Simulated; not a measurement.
**Cr (Im-3m): the volume at zero pressure**

Where does the pressure of Cr (Im-3m) vanish? The run doesn't test whether this is the element's stable form.

Program: an electronic-structure code. Level of theory: DFT PBE, scalar-relativistic, plane waves, PAW. These are calculated values, not measurements.

### Step 1. The system as given

It takes space group Im-3m (No. 229, cubic). Conventional cell: a = 2.884 Å, b = 2.884 Å, c = 2.884 Å, α = 90.00°, β = 90.00°, γ = 90.00°. Cr (site symmetry m-3m) is surrounded by 8 Cr at 2.50 Å.

Coordinates:

```cif
data_structure
_symmetry_space_group_name_H-M 'P 1'
_symmetry_Int_Tables_number 1
_cell_length_a 2.4975
_cell_length_b 2.4975
_cell_length_c 2.4975
_cell_angle_alpha 109.471
_cell_angle_beta 109.471
_cell_angle_gamma 109.471
_cell_volume 11.99
loop_
_atom_site_label
_atom_site_type_symbol
_atom_site_fract_x
_atom_site_fract_y
_atom_site_fract_z
_atom_site_occupancy
Cr1 Cr 0.00000 0.00000 0.00000 1
```

The moments start at Cr 2.00 μB.

### Step 2. First run, at the start cell

input.yaml

```yaml
crystal:
  lattice:
    - [-1.44195, 1.44195, 1.44195]
    - [1.44195, -1.44195, 1.44195]
    - [1.44195, 1.44195, -1.44195]
  atoms:
    - { symbol: Cr, position: [0.0, 0.0, 0.0], spin: 2.0 }
basis:
  ecutwfc: 420
  ecutrho_ratio: 4
kpoints:
  mp_grid: { grid: [22, 22, 22] }
hamiltonian:
  xc: pbe
scf:
  occupations: { method: gaussian, width: 0.05 }
output:
  forces: true
  stress: true
  eigenvalues: true
  populations: true
magnetization:
  spin_polarized: true
```

Run with:

```sh
$ dft run input.yaml --threads 1 --pin off --max-ram 2560MiB --backend cpu --events-out ev --progress --plain --runs-dir out
```

After this run come: Next volume, run 2; A new volume, run 3.

What does the calculation give? Wanted: volume; pressure; conventional cell; gap on the mesh.

The runs gave:

| quantity | value |
| --- | --- |
| volume | 11.553 Å³/atom |
| pressure | 0.04 GPa |
| conventional cell | a = 2.848 Å, b = 2.848 Å, c = 2.848 Å, α = 90.00°, β = 90.00°, γ = 90.00° |
| gap on the mesh | none (metal) |

**Reading.** The volume went from 11.99 to 11.55 Å³/atom (-3.7 %), where 0.04 GPa is left. Measured lattice constant a of Cr: 2.884 Å (298 K; a printed reference work, textbook). This calculation gives 2.848 Å (-1.2 %). The calculation has no thermal expansion or zero-point motion. A run loses the moments it was seeded with; other starts can end magnetic.

**Sources of the measured values.**

A printed reference work, textbook reports, for a bulk crystal of Cr at 298 K: lattice constant a 2.884 Å.

Time and hardware: 3 timed runs behind this (PBE single point) needed 9.4 to 10 s of wall time each, on one thread of Intel Xeon at 2.7 GHz. The hosts were shared, so the times are rough. The program was a development build.
